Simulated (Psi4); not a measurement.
**GeH3Cl (chlorogermane): levels of theory compared**

Aim: a comparison of 3 runs (B3LYP/def2-TZVP, BHLYP/def2-TZVP, CAM-B3LYP/def2-TZVP) of GeH3Cl (chlorogermane). 

The results are computed with Psi4 1.11.

**What is known from experiment.**

The values here refer to the free GeH₃Cl molecule, a symmetric top of C₃ᵥ symmetry, and all are compiled values from reference works. The Ge–Cl bond length is 2.150 Å, from infrared and microwave spectroscopy of the gas [3]. The total electric dipole moment in the gas phase is 2.13 ± 0.02 D [2].

Vibrational spectroscopy of the gas gives all six fundamentals, three of species a₁ and three doubly degenerate ones of species e. The Ge–H stretches lie at 2121 cm⁻¹ (ν₁, a₁) and 2129.1 cm⁻¹ (ν₄, e) [1]. The GeH₃ deformations follow at 848 cm⁻¹ (ν₂, a₁) and 874.7 cm⁻¹ (ν₅, e), and the GeH₃ rock at 603.9 cm⁻¹ (ν₆, e) [1]. The lowest fundamental, mainly the Ge–Cl stretch, is at 423 cm⁻¹ (ν₃, a₁) [1]. The two Ge–H stretches are thus only about 8 cm⁻¹ apart, with the degenerate one higher, while the two deformations differ by about 27 cm⁻¹ in the same order.

These are observed fundamentals, and anharmonicity places the two Ge–H stretches some tens of cm⁻¹ below the corresponding harmonic frequencies, with much smaller effects expected for the Ge–Cl stretch. The compiled values suit a general check of a calculation better than a fine test.

Sources

[1] a printed reference work, on vibrational frequencies of small polyatomic molecules
[2] a printed reference work, on gas-phase electric dipole moments of inorganic molecules
[3] a printed reference work, on gas-phase molecular structures, bond lengths and angles

The runs below aren't set against these values.

## 1. The structure to begin with

GeH3Cl: 5 atoms, total charge 0, spin state singlet. As SMILES, `[Cl][GeH3]`. The Ge2–H5 distance was set to 3.370 Å, away from the relaxed value. At this shape a bond of the SMILES string is far longer than usual.

Bond lengths: Cl1–Ge2 2.155 Å, Ge2–H3 1.532 Å, Ge2–H4 1.532 Å. Angles: Cl1–Ge2–H3 107.1°, Cl1–Ge2–H4 107.1°, H3–Ge2–H4 111.7°.

## 2. The energy at B3LYP/def2-TZVP (run 1)

run.py reads:

```python
import numpy as np
from ase.calculators.psi4 import Psi4
from ase import Atoms

mol = Atoms(['Cl', 'Ge', 'H', 'H', 'H'], positions=[
    [-2.863033, -0.981253, -0.579451],
    [-0.825433, -0.970053, -1.281351],
    [-0.826833, -0.299953, -2.658851],
    [-0.368233, -2.429853, -1.361351],
    [0.984500, 0.782900, 0.956700],
])
calc = Psi4(atoms=mol, method='b3lyp', basis='def2-TZVP', memory='1600MB', num_threads=1, charge=0, multiplicity=1, label='calc')
calc.psi4.set_options({'puream': True, 'e_convergence': 1e-09, 'd_convergence': 1e-08, 'scf_type': 'pk', 'dft_radial_points': 99, 'dft_spherical_points': 590})
mol.calc = calc

print(f'energy: {mol.get_potential_energy():.6f} eV')
```

Run with:

```bash
$ python run.py
```

calc.dat:

```text
[...]
  Running in c1 symmetry.
[...]
  Nuclear repulsion =  169.187762818737468
[...]
  Multiplicity = 1
[...]
  Nalpha       = 26
  Nbeta        = 26
[...]
    Number of basis functions: 103
[...]
   @RKS iter   1: -2536.78451545543703   -1.16275e+00   3.15205e-02 ADIIS/DIIS
[...]
   @RKS iter  16: -2538.96079656038091   -1.90994e-10   6.75821e-09 DIIS
[...]
    Orbital Energies [Eh]
    ---------------------
    Doubly Occupied:
       1A   -398.808524     2A   -101.537759     3A    -49.848673
       4A    -44.370682     5A    -44.369473     6A    -44.368278
       7A     -9.470307     8A     -7.229871     9A     -7.224564
      10A     -7.223635    11A     -6.282687    12A     -4.456755
      13A     -4.454090    14A     -4.450628    15A     -1.279396
      16A     -1.277858    17A     -1.275137    18A     -1.274252
      19A     -1.272685    20A     -0.838052    21A     -0.576206
      22A     -0.404881    23A     -0.403196    24A     -0.356101
      25A     -0.334954    26A     -0.243449
[...]
  @RKS Final Energy: -2538.96079656038091
   => Energetics <=
    Nuclear Repulsion Energy =            169.1877628187374683
    One-Electron Energy =               -3867.6037925223654383
    Two-Electron Energy =                1246.6190254569021363
    DFT Exchange-Correlation Energy =     -87.1637923136551933
    Empirical Dispersion Energy =           0.0000000000000000
    VV10 Nonlocal Energy =                  0.0000000000000000
    Total Energy =                      -2538.9607965603809134
[...]
 Multipole Moments:
 ------------------------------------------------------------------------------------
     Multipole            Electronic (a.u.)      Nuclear  (a.u.)        Total (a.u.)
 ------------------------------------------------------------------------------------
 L = 1.  Multiply by 2.5417464519 to convert [e a0] to [Debye]
 Dipole X            :          0.6468170           -0.6186282            0.0281888
 Dipole Y            :         -1.4565883            0.9519667           -0.5046216
 Dipole Z            :         -2.6200415            1.7816380           -0.8384035
 Magnitude           :                                                    0.9789576
[...]
```

Standard output:

```text
energy: -69088.642336 eV
```

Wall time 13 s (1 thread of Intel Xeon Gold 6455B (Sapphire Rapids), shared host); peak memory 0.72 GiB.

## 3. The energy at BHLYP/def2-TZVP (run 2)

clgeh3.py reads:

```python
import psi4

psi4.set_memory(1600000000)
psi4.set_num_threads(1)
psi4.core.set_output_file('psi4.out', False)

m = psi4.geometry("""
Cl    -2.863033    -0.981253    -0.579451
Ge    -0.825433    -0.970053    -1.281351
H     -0.826833    -0.299953    -2.658851
H     -0.368233    -2.429853    -1.361351
H      0.984500     0.782900     0.956700
symmetry c1
no_reorient
no_com
""")

options = {'basis': 'def2-TZVP', 'puream': True, 'e_convergence': 1e-09, 'd_convergence': 1e-08, 'scf_type': 'pk', 'dft_radial_points': 99, 'dft_spherical_points': 590}
psi4.set_options(options)

result, w = psi4.energy("bhhlyp", return_wfn=True)
psi4.oeprop(w, "MULLIKEN_CHARGES", "WIBERG_LOWDIN_INDICES", "DIPOLE")
print('E =', round(result, 9))
for k, v in sorted(psi4.core.scalar_variables().items()):
    print(f'{k:45s} {v:18.10f}')
```

Run with:

```bash
$ python clgeh3.py
```

psi4.out:

```text
[...]
  Running in c1 symmetry.
[...]
  Nuclear repulsion =  169.187762818737468
[...]
  Multiplicity = 1
[...]
  Nalpha       = 26
  Nbeta        = 26
[...]
    Number of basis functions: 103
[...]
   @RKS iter   1: -2536.91504733910915   -1.73875e+00   2.98291e-02 DIIS/ADIIS
[...]
   @RKS iter  14: -2538.85336643427127   -1.00044e-11   9.10150e-09 DIIS
[...]
    Orbital Energies [Eh]
    ---------------------
    Doubly Occupied:
       1A   -401.302671     2A   -102.807918     3A    -50.756194
       4A    -45.113484     5A    -45.112243     6A    -45.111147
       7A     -9.895209     8A     -7.544582     9A     -7.540761
      10A     -7.540253    11A     -6.665055    12A     -4.764460
      13A     -4.761990    14A     -4.758932    15A     -1.455412
      16A     -1.453897    17A     -1.451060    18A     -1.449765
      19A     -1.448120    20A     -0.946457    21A     -0.647465
      22A     -0.465136    23A     -0.458705    24A     -0.413768
      25A     -0.392267    26A     -0.271051
[...]
  @RKS Final Energy: -2538.85336643427127
   => Energetics <=
    Nuclear Repulsion Energy =            169.1877628187374683
    One-Electron Energy =               -3867.8209070075135969
    Two-Electron Energy =                1215.1116515140813590
    DFT Exchange-Correlation Energy =     -55.3318737595765171
    Empirical Dispersion Energy =           0.0000000000000000
    VV10 Nonlocal Energy =                  0.0000000000000000
    Total Energy =                      -2538.8533664342712655
[...]
 Multipole Moments:
 ------------------------------------------------------------------------------------
     Multipole            Electronic (a.u.)      Nuclear  (a.u.)        Total (a.u.)
 ------------------------------------------------------------------------------------
 L = 1.  Multiply by 2.5417464519 to convert [e a0] to [Debye]
 Dipole X            :        142.3126580         -142.2887862            0.0238718
 Dipole Y            :         93.3018405          -93.8625133           -0.5606728
 Dipole Z            :        100.9602195         -101.8891213           -0.9289018
 Magnitude           :                                                    1.0852568
[...]
  Mulliken Charges: (a.u.)
   Center  Symbol    Alpha    Beta     Spin     Total
       1    CL     8.64079  8.64079  0.00000 -0.28157
       2    GE    15.83212 15.83212  0.00000  0.33575
       3     H     0.47403  0.47403  0.00000  0.05194
       4     H     0.47403  0.47403  0.00000  0.05194
       5     H     0.57903  0.57903  0.00000 -0.15805
   Total alpha = 26.00000, Total beta = 26.00000, Total charge = -0.00000
  Wiberg Bond Indices using Orthogonal Lowdin Orbitals:
[...]
```

On the terminal:

```text
E = -2538.853366434
CURRENT ENERGY                                  -2538.8533664343
CURRENT REFERENCE ENERGY                        -2538.8533664343
DD SOLVATION ENERGY                                 0.0000000000
DFT FUNCTIONAL TOTAL ENERGY                     -2538.8533664343
DFT TOTAL ENERGY                                -2538.8533664343
DFT VV10 ENERGY                                     0.0000000000
DFT XC ENERGY                                     -55.3318737596
GRID ELECTRONS ALPHA                               25.9999998581
GRID ELECTRONS BETA                                25.9999998581
GRID ELECTRONS TOTAL                               51.9999997162
NUCLEAR REPULSION ENERGY                          169.1877628187
ONE-ELECTRON ENERGY                             -3867.8209070075
PCM POLARIZATION ENERGY                             0.0000000000
PE ENERGY                                           0.0000000000
SCF ITERATION ENERGY                            -2538.8533664343
SCF ITERATIONS                                     14.0000000000
SCF TOTAL ENERGY                                -2538.8533664343
TWO-ELECTRON ENERGY                              1215.1116515141
XC GRID RADIAL POINTS                              99.0000000000
XC GRID SPHERICAL POINTS                          590.0000000000
XC GRID TOTAL POINTS                           277425.0000000000
```

Run time: 10 s. Hardware: 1 thread of Intel Xeon Gold 6455B (Sapphire Rapids), shared host; peak memory 0.67 GiB.

## 4. Energy and gradient at CAM-B3LYP/def2-TZVP (run 3)

clgeh3.xyz reads:

```xyz
5
ClGeH3
Cl    -2.863033    -0.981253    -0.579451
Ge    -0.825433    -0.970053    -1.281351
H     -0.826833    -0.299953    -2.658851
H     -0.368233    -2.429853    -1.361351
H      0.984500     0.782900     0.956700
```

job.py reads:

```python
import psi4

psi4.set_memory('1600 MB')
psi4.set_num_threads(1)
psi4.core.set_output_file('clgeh3.out', False)

with open('clgeh3.xyz') as f:
    atoms = ''.join(f.readlines()[2:])
molecule = psi4.geometry('0 1\n' + atoms + 'symmetry c1')

psi4.set_options({
    'basis': 'def2-TZVP',
    'puream': True,
    'e_convergence': 1e-09,
    'd_convergence': 1e-08,
    'scf_type': 'pk',
    'dft_radial_points': 99,
    'dft_spherical_points': 590,
})

energy_value, wavefunction = psi4.gradient('CAM-B3LYP', return_wfn=True)
psi4.oeprop(wavefunction, 'WIBERG_LOWDIN_INDICES', 'QUADRUPOLE', 'DIPOLE')
print('gradient / Eh bohr^-1')
print(energy_value.np.round(6))
print(f'energy = {wavefunction.energy():.10f} Eh')
for k, v in sorted(psi4.core.scalar_variables().items()):
    print(f'{k:45s} {v:18.10f}')
```

Run with:

```bash
$ python job.py
```

clgeh3.out, cut to the lines that bear on the results:

```text
[...]
  Running in c1 symmetry.
[...]
  Nuclear repulsion =  169.187762818737468
[...]
  Multiplicity = 1
[...]
  Nalpha       = 26
  Nbeta        = 26
[...]
    Number of basis functions: 103
[...]
   @RKS iter   1: -2536.97799784274275   -1.46218e+00   3.08463e-02 DIIS/ADIIS
[...]
   @RKS iter  15: -2539.01169096706371   -9.09495e-13   2.10420e-09 DIIS
[...]
  @RKS Final Energy: -2539.01169096706371
   => Energetics <=
    Nuclear Repulsion Energy =            169.1877628187374683
    One-Electron Energy =               -3867.3247640786603370
    Two-Electron Energy =                1243.1836948578343254
    DFT Exchange-Correlation Energy =     -84.0583845649753698
    Empirical Dispersion Energy =           0.0000000000000000
    VV10 Nonlocal Energy =                  0.0000000000000000
    Total Energy =                      -2539.0116909670637142
[...]
  -Total Gradient:
     Atom            X                  Y                   Z
    ------   -----------------  -----------------  -----------------
       1       -0.006827514552    -0.001139604414     0.000544603855
       2       -0.004183647171    -0.010351264454    -0.015502286650
       3       -0.002382063092    -0.004490716292    -0.002152438831
       4       -0.003196236768    -0.000718593859    -0.004443040761
       5        0.016587100139     0.016699276010     0.021552514110
[...]
 Multipole Moments:
 ------------------------------------------------------------------------------------
     Multipole            Electronic (a.u.)      Nuclear  (a.u.)        Total (a.u.)
 ------------------------------------------------------------------------------------
 L = 1.  Multiply by 2.5417464519 to convert [e a0] to [Debye]
 Dipole X            :          0.6437875           -0.6186282            0.0251594
 Dipole Y            :         -1.4975754            0.9519667           -0.5456087
 Dipole Z            :         -2.6862624            1.7816380           -0.9046244
 Magnitude           :                                                    1.0567247
 L = 2.  Multiply by 1.3450342976 to convert [e a0^2] to [Debye ang]
 Quadrupole XX       :       -219.7364043          192.5273340          -27.2090704
 Quadrupole XY       :        -14.1933020           12.0355917           -2.1577103
[...]
```

The script printed:

```text
gradient / Eh bohr^-1
[[-0.006828 -0.00114   0.000545]
 [-0.004184 -0.010351 -0.015502]
 [-0.002382 -0.004491 -0.002152]
 [-0.003196 -0.000719 -0.004443]
 [ 0.016587  0.016699  0.021553]]
energy = -2539.0116909671 Eh
CURRENT ENERGY                                  -2539.0116909671
CURRENT REFERENCE ENERGY                        -2539.0116909671
DD SOLVATION ENERGY                                 0.0000000000
DFT FUNCTIONAL TOTAL ENERGY                     -2539.0116909671
DFT TOTAL ENERGY                                -2539.0116909671
DFT VV10 ENERGY                                     0.0000000000
DFT XC ENERGY                                     -84.0583845650
GRID ELECTRONS ALPHA                               25.9999998588
GRID ELECTRONS BETA                                25.9999998588
GRID ELECTRONS TOTAL                               51.9999997175
NUCLEAR REPULSION ENERGY                          169.1877628187
ONE-ELECTRON ENERGY                             -3867.3247640787
PCM POLARIZATION ENERGY                             0.0000000000
PE ENERGY                                           0.0000000000
SCF ITERATION ENERGY                            -2539.0116909671
SCF ITERATIONS                                     15.0000000000
SCF TOTAL ENERGY                                -2539.0116909671
TWO-ELECTRON ENERGY                              1243.1836948578
XC GRID RADIAL POINTS                              99.0000000000
XC GRID SPHERICAL POINTS                          590.0000000000
XC GRID TOTAL POINTS                           277425.0000000000
```

Run time: 26 s. Hardware: 1 thread of Intel Xeon Gold 6455B (Sapphire Rapids), shared host; peak memory 0.79 GiB.

## 5. The series

```tsv
run	level	task	energy (Eh)	dipole moment (D)	HOMO energy (eV)	LUMO energy (eV)	wall time
1	B3LYP/def2-TZVP	energy	-2538.960797	2.49	-6.62	-4.52	13 s
2	BHLYP/def2-TZVP	energy	-2538.853366	2.76	-7.38	-3.66	10 s
3	CAM-B3LYP/def2-TZVP	gradient	-2539.011691	2.69	-7.76	-3.48	26 s
```

## 6. Outcome

| quantity | value |
| --- | --- |
| run 3: total energy | -2539.01169 Eh |
| run 3: dipole moment | 2.69 D |
| run 3: HOMO energy | -7.76 eV |
| run 3: LUMO energy | -3.48 eV |
| run 3: HOMO–LUMO gap | 4.28 eV |
| run 3: largest force on an atom | 1.641 eV/Å |

In words: The dipole moment (its size) runs from 2.49 D (B3LYP/def2-TZVP) to 2.76 D (BHLYP/def2-TZVP). The HOMO–LUMO gap runs from 2.10 eV (B3LYP/def2-TZVP) to 4.28 eV (CAM-B3LYP/def2-TZVP). Totals of different functionals can't be ranked against each other. In runs 1, 2, 3 a closed-shell determinant meets a far-stretched bond, which it describes badly. All runs together took 49 s, the longest 26 s.
